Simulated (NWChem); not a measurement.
# BCl3 (boron trichloride) at 6 levels

Aim: a comparison of 6 runs (HF/3-21G, HF/6-311+G**, B3LYP/6-31G*, PBE0/def2-SVP, B3LYP/6-311+G**) of BCl3 (boron trichloride). 

Program for the calculation: NWChem 7.3.0.

**What is known from experiment.**

Boron trichloride is a planar, trigonal molecule (D₃h) in which three equal B–Cl σ bonds are supplemented by π donation from chlorine into the otherwise empty boron p orbital.

The bond length from gas electron diffraction is 1.742 Å [6]. An older compiled value, 1.72 ± 0.01 Å [5], is short against the modern distance of about 1.74 Å, and the diffraction value is to be preferred. Being averaged over vibration, the latter exceeds the equilibrium distance by some thousandths of an ångström, which matters at the precision quoted.

The π system and the chlorine lone pairs appear in compiled ultraviolet photoelectron data for the gas. The first ionisation, from the in-plane lone-pair orbital 1a₂′, has an adiabatic energy of 11.64 ± 0.02 eV and a vertical energy of 11.73 ± 0.01 eV [4]. For the band assigned to 1e″, the out-of-plane lone pairs, the corresponding energies are 12.19 ± 0.04 and 12.39 ± 0.02 eV [4]; this assignment is disputed, and another study gives the band to the in-plane orbital 3e′. The π-bonding orbital 1a₂″ follows at 14.22 ± 0.02 eV adiabatic and 14.42 ± 0.01 eV vertical [4]. The vertical energies are the ones to set beside a calculation that keeps the cation at the neutral geometry; the adiabatic ones call for a relaxed cation.

The strength of the bonds is reflected in the enthalpy of formation of the gas from the elements, compiled as −96.5 kcal/mol at 298 K [1, 2]. The value of −403.76 kJ/mol in another reference work [3] is the same figure in other units, so the three entries are best counted as one.

Sources

[1] a printed reference work, on thermochemical data for barium, beryllium, bismuth, boron compounds
[2] a printed reference work, on standard thermodynamic properties of inorganic and organic compounds
[3] a printed reference work, on standard thermodynamic data of inorganic and organic substances
[4] a printed reference work, on ultraviolet photoelectron ionization energies of small molecules
[5] a printed reference work, on bond lengths and angles of inorganic molecules
[6] a printed reference work, on gas-phase structures of small inorganic molecules

This is context; the session makes no direct comparison.

### Step 1. The system as given

BCl3 has 4 atoms, charge 0, and is taken as a singlet. SMILES: `ClB(Cl)Cl`. The shape is that of a PBE0-D4/def2-TZVP optimisation.

Bond lengths: Cl1–B2 1.737 Å, B2–Cl3 1.737 Å, B2–Cl4 1.737 Å. Angles: Cl1–B2–Cl3 120.0°, Cl1–B2–Cl4 120.0°, Cl3–B2–Cl4 120.0°.

### Step 2. Energy and gradient at HF/3-21G (run 1)

calc.xyz reads:

```xyz
4
BCl3
Cl    -0.257920     0.516440     1.638340
B      0.000000     0.000000    -0.000010
Cl     0.942010    -1.423060    -0.324000
Cl    -0.684100     0.906610    -1.314320
```

run.py reads:

```python
from ase.io import read
from ase.calculators.nwchem import NWChem

molecule = read('calc.xyz')

calc = NWChem(
    label='calc',
    theory='scf',
    memory='2200 mb',
    basis='3-21G',
    basispar='spherical bse',
    scf={'nopen': '0', 'rhf': None, 'thresh': '1e-08', 'maxiter': '80'},
)
molecule.calc = calc

forces = molecule.get_forces()
print(f"energy = {molecule.get_potential_energy():.6f} eV")
print("forces (eV/A):")
for s, f in zip(molecule.symbols, forces):
    print(f"{s:2s} {f[0]:10.5f} {f[1]:10.5f} {f[2]:10.5f}")
print("dipole (e A):", molecule.get_dipole_moment().round(4))
```

Started as:

```
$ export ASE_NWCHEM_COMMAND="nwchem PREFIX.nwi > PREFIX.nwo"
$ python run.py
```

The program printed:

```text
energy = -38001.551847 eV
forces (eV/A):
Cl   -0.14794    0.29624    0.94005
B     0.00021   -0.00036    0.00041
Cl    0.54029   -0.81617   -0.18589
Cl   -0.39261    0.52029   -0.75452
dipole (e A): [-0.  0. -0.]
```

The calculator wrote calc.nwi:

```
title "calc"

permanent_dir calc

scratch_dir calc

start calc

geometry units angstrom nocenter noautosym noautoz
  Cl -2.5791999999999998e-01 5.1644000000000001e-01 1.6383399999999999e+00
  B  0.0000000000000000e+00 0.0000000000000000e+00 -1.0000000000000001e-05
  Cl 9.4201000000000001e-01 -1.4230600000000000e+00 -3.2400000000000001e-01
  Cl -6.8410000000000004e-01 9.0661000000000003e-01 -1.3143199999999999e+00
end

memory 2200 mb

basis spherical bse noprint
   * library 3-21G
end

scf
  nopen 0
  rhf
  thresh 1e-08
  maxiter 80
end

task scf gradient
```

calc.nwo:

```text
Northwest Computational Chemistry Package (NWChem) 7.3.0
             --------------------------------------------------------

           Job information
           ---------------

    nwchem branch   = 7.3.0
    use scalapack   = T
    input           = calc.nwi
    prefix          = calc.
    data base       = calc/calc.db
    status          = startup
    nproc           =        1

           Memory information
           ------------------

[... 5 lines left out ...]
    hardfail = no
[... 109 lines left out ...]
 Total energy =   -1397.438335
[... 8 lines left out ...]
         Quadratically convergent ROHF
[... 14 lines left out ...]
       Final RHF  results
[... 4 lines left out ...]
      Two-electron energy =    761.873169658491
[... 47 lines left out ...]
                       ROHF Final Molecular Orbital Analysis
[... 220 lines left out ...]
                 ----------------------------------------
                 |  Time  |  1-e(secs)   |  2-e(secs)   |
                 ----------------------------------------
                 |  CPU   |       0.00   |       0.23   |
                 ----------------------------------------
                 |  WALL  |       0.00   |       0.23   |
                 ----------------------------------------

 Task  times  cpu:        1.5s     wall:        1.5s
 Total times  cpu:        1.5s     wall:        1.5s
```

Wall time 2.5 s (1 thread of Intel Xeon at 2.60GHz (Ice Lake), shared host); peak memory 0.1 GiB.

### Step 3. Energy and gradient at HF/6-311+G(d,p) (run 2)

bcl3.xyz reads:

```xyz
4
BCl3 gradient
Cl    -0.257920     0.516440     1.638340
B      0.000000     0.000000    -0.000010
Cl     0.942010    -1.423060    -0.324000
Cl    -0.684100     0.906610    -1.314320
```

run.py reads:

```python
from ase.io import read
from ase.calculators.nwchem import NWChem

molecule = read('bcl3.xyz')

calc = NWChem(
    label='bcl3',
    theory='scf',
    memory='2200 mb',
    basis='6-311+G**',
    basispar='spherical bse',
    scf={'nopen': '0', 'rhf': None, 'thresh': '1e-08', 'maxiter': '80', 'print': 'low'},
)
molecule.calc = calc

forces = molecule.get_forces()
print("Total energy (eV):", round(molecule.get_potential_energy(), 6))
print("forces (eV/A):")
for s, f in zip(molecule.symbols, forces):
    print(f"{s:2s} {f[0]:10.5f} {f[1]:10.5f} {f[2]:10.5f}")
```

Started as:

```
$ export ASE_NWCHEM_COMMAND="nwchem PREFIX.nwi > PREFIX.nwo"
$ python run.py
```

The program printed:

```text
Total energy (eV): -38186.81398
forces (eV/A):
Cl   -0.05214    0.10444    0.33157
B     0.00021   -0.00036    0.00041
Cl    0.19047   -0.28771   -0.06556
Cl   -0.13853    0.18363   -0.26642
```

The calculator wrote bcl3.nwi:

```
title "bcl3"

permanent_dir bcl3

scratch_dir bcl3

start bcl3

geometry units angstrom nocenter noautosym noautoz
  Cl -2.5791999999999998e-01 5.1644000000000001e-01 1.6383399999999999e+00
  B  0.0000000000000000e+00 0.0000000000000000e+00 -1.0000000000000001e-05
  Cl 9.4201000000000001e-01 -1.4230600000000000e+00 -3.2400000000000001e-01
  Cl -6.8410000000000004e-01 9.0661000000000003e-01 -1.3143199999999999e+00
end

memory 2200 mb

basis spherical bse noprint
   * library 6-311+G**
end

scf
  nopen 0
  rhf
  thresh 1e-08
  maxiter 80
  print low
end

task scf gradient
```

bcl3.nwo:

```text
Northwest Computational Chemistry Package (NWChem) 7.3.0
             --------------------------------------------------------

           Job information
           ---------------

    nwchem branch   = 7.3.0
    use scalapack   = T
    input           = bcl3.nwi
    prefix          = bcl3.
    data base       = bcl3/bcl3.db
    status          = startup
    nproc           =        1

           Memory information
           ------------------

[... 5 lines left out ...]
    hardfail = no
[... 96 lines left out ...]
       Final RHF  results
[... 3 lines left out ...]
      One-electron energy =  -2397.011806087944
[... 1 line left out ...]
 Nuclear repulsion energy =    230.173178426554
[... 1 line left out ...]
        Time for solution =     18.6s

                              NWChem Gradients Module
                              -----------------------

                         RHF ENERGY GRADIENTS

    atom               coordinates                        gradient
                 x          y          z           x          y          z
   1 Cl     -0.487398   0.975930   3.096014    0.001014  -0.002031  -0.006448
   2 B       0.000000   0.000000  -0.000019   -0.000004   0.000007  -0.000008
   3 Cl      1.780141  -2.689193  -0.612271   -0.003704   0.005595   0.001275
   4 Cl     -1.292762   1.713244  -2.483705    0.002694  -0.003571   0.005181

 Task  times  cpu:       23.1s     wall:       23.1s
 Total times  cpu:       23.1s     wall:       23.1s
```

Run time: 24 s. Hardware: 1 thread of Intel Xeon at 2.60GHz (Ice Lake), shared host; peak memory 0.1 GiB.

Run 3 isn't shown in full; the table further down has it.

### Step 4. Energy and forces at PBE0/def2-SVP (run 4)

bcl3.xyz: that of step 3 with these lines changed.

```diff
@@ -1,3 +1,3 @@
 4
-BCl3 gradient
+BCl3
 Cl    -0.257920     0.516440     1.638340
```

bcl3.nw reads:

```
start bcl3
title "BCl3"
memory 2200 mb

geometry units angstrom noautosym nocenter noautoz
 load bcl3.xyz
end

basis spherical bse
 * library def2-SVP
end

dft
 xc pbe0
 grid xfine
 convergence energy 1e-08
 maxiter 100
 mulliken
 noprint "final vectors analysis"
end

task dft gradient
```

Started as:

```
$ nwchem bcl3.nw > bcl3.out
```

The program printed:

```text
[...]
          Wavefunction type:  closed shell.
          No. of atoms     :     4
          No. of electrons :    56
[...]
          Charge           :     0
          Spin multiplicity:     1
[...]
          AO basis - number of functions:    68
[...]
              XC Information
              --------------
                         PBE0 Method XC Functional
                     Hartree-Fock (Exact) Exchange  0.250
          PerdewBurkeErnzerhof Exchange Functional  0.750
            Perdew 1991 LDA Correlation Functional  1.000 local
           PerdewBurkeErnz. Correlation Functional  1.000 non-local
[...]
 d= 0,ls=0.0,diis     1  -1404.5589993430 -1.63D+03  1.78D-02  6.17D-01     1.3
[...]
 d= 0,ls=0.0,diis     8  -1404.6401859173 -4.98D-11  1.57D-07  1.34D-10     8.3
         Total DFT energy =    -1404.640185917315
      One electron energy =    -2397.114905352626
           Coulomb energy =      850.675998035715
    Exchange-Corr. energy =      -88.374457026957
 Nuclear repulsion energy =      230.173178426555
[...]
  wavefunction    = closed shell
                         DFT ENERGY GRADIENTS
    atom               coordinates                        gradient
                 x          y          z           x          y          z
   1 Cl     -0.487398   0.975930   3.096014    0.000436  -0.000874  -0.002777
   2 B       0.000000   0.000000  -0.000019   -0.000004   0.000007  -0.000008
   3 Cl      1.780141  -2.689193  -0.612271   -0.001593   0.002407   0.000549
   4 Cl     -1.292762   1.713244  -2.483705    0.001161  -0.001539   0.002236
[...]
```

Wall time 11 s (1 thread of Intel Xeon at 2.60GHz (Ice Lake), shared host); peak memory 0.12 GiB.

Run 5 isn't shown in full; the table further down has it.

### Step 5. Energy and gradient at B3LYP/6-311+G(d,p) (run 6)

geom.nw reads:

```
start geom
title "BCl3"
memory stack 880 mb heap 220 mb global 1100 mb

geometry noautosym nocenter noautoz
  Cl   -0.257920    0.516440    1.638340
  B     0.000000    0.000000   -0.000010
  Cl    0.942010   -1.423060   -0.324000
  Cl   -0.684100    0.906610   -1.314320
end

basis spherical bse
  * library 6-311+G**
end

dft
  xc b3lyp
  grid fine
  convergence energy 1e-08
  maxiter 100
  mulliken
end

task dft gradient
```

Started as:

```
$ nwchem geom.nw > geom.out
```

The program printed:

```text
[...]
          Wavefunction type:  closed shell.
          No. of atoms     :     4
          No. of electrons :    56
[...]
          Charge           :     0
          Spin multiplicity:     1
[...]
          AO basis - number of functions:   112
[...]
              XC Information
              --------------
                         B3LYP Method XC Potential
                     Hartree-Fock (Exact) Exchange  0.200
                        Slater Exchange Functional  0.800 local
                    Becke 1988 Exchange Functional  0.720 non-local
              Lee-Yang-Parr Correlation Functional  0.810
                  VWN I RPA Correlation Functional  0.190 local
[...]
 d= 0,ls=0.0,diis     1  -1405.5603442961 -1.64D+03  1.19D-02  2.14D+00     2.6
[...]
 d= 0,ls=0.0,diis     8  -1405.6569285914 -1.45D-09  8.95D-07  2.32D-08    15.1
         Total DFT energy =    -1405.656928591410
      One electron energy =    -2397.464102359271
           Coulomb energy =      850.504868912581
    Exchange-Corr. energy =      -88.870873571275
 Nuclear repulsion energy =      230.173178426555
[...]
  wavefunction    = closed shell
                         DFT ENERGY GRADIENTS
    atom               coordinates                        gradient
                 x          y          z           x          y          z
   1 Cl     -0.487398   0.975930   3.096014    0.001203  -0.002409  -0.007640
   2 B       0.000000   0.000000  -0.000019   -0.000004   0.000008  -0.000005
   3 Cl      1.780141  -2.689193  -0.612271   -0.004390   0.006631   0.001509
   4 Cl     -1.292762   1.713244  -2.483705    0.003191  -0.004229   0.006137
[...]
```

It took 20 s on 1 thread of Intel Xeon at 2.60GHz (Ice Lake), shared host; peak memory 0.12 GiB.

### Step 6. All runs side by side

```tsv
run	level	iteration cap	module	energy (Eh)	dipole moment (D)	largest force (eV/Å)	wall time
1	HF/3-21G	80	scf	-1396.531283	0.00	0.997	2.5 s
2	HF/6-311+G**	80	scf	-1403.339541	–	0.352	24 s
3	B3LYP/6-31G* (spherical functions)	100	dft	-1405.551967	–	0.450	16 s
4	PBE0/def2-SVP	100	dft	-1404.640186	0.00	0.152	11 s
5	B3LYP/6-31G* (Cartesian functions)	100	dft	-1405.562246	0.00	0.467	16 s
6	B3LYP/6-311+G**	100	dft	-1405.656929	0.00	0.417	20 s
```

### Step 7. Outcome

```
                       quantity           value
            run 6: total energy  -1405.65693 Eh
           run 6: dipole moment          0.00 D
             run 6: HOMO energy        -8.88 eV
             run 6: LUMO energy        -1.95 eV
           run 6: HOMO–LUMO gap         6.94 eV
run 6: largest force on an atom      0.417 eV/Å
```

In words: Over runs 1, 5, 6 the HOMO–LUMO gap runs from 6.94 eV (B3LYP/6-311+G**) to 14.47 eV (HF/3-21G). The two ends differ in method and basis. Totals of different functionals can't be ranked against each other. All runs together took 90 s, the longest 24 s.
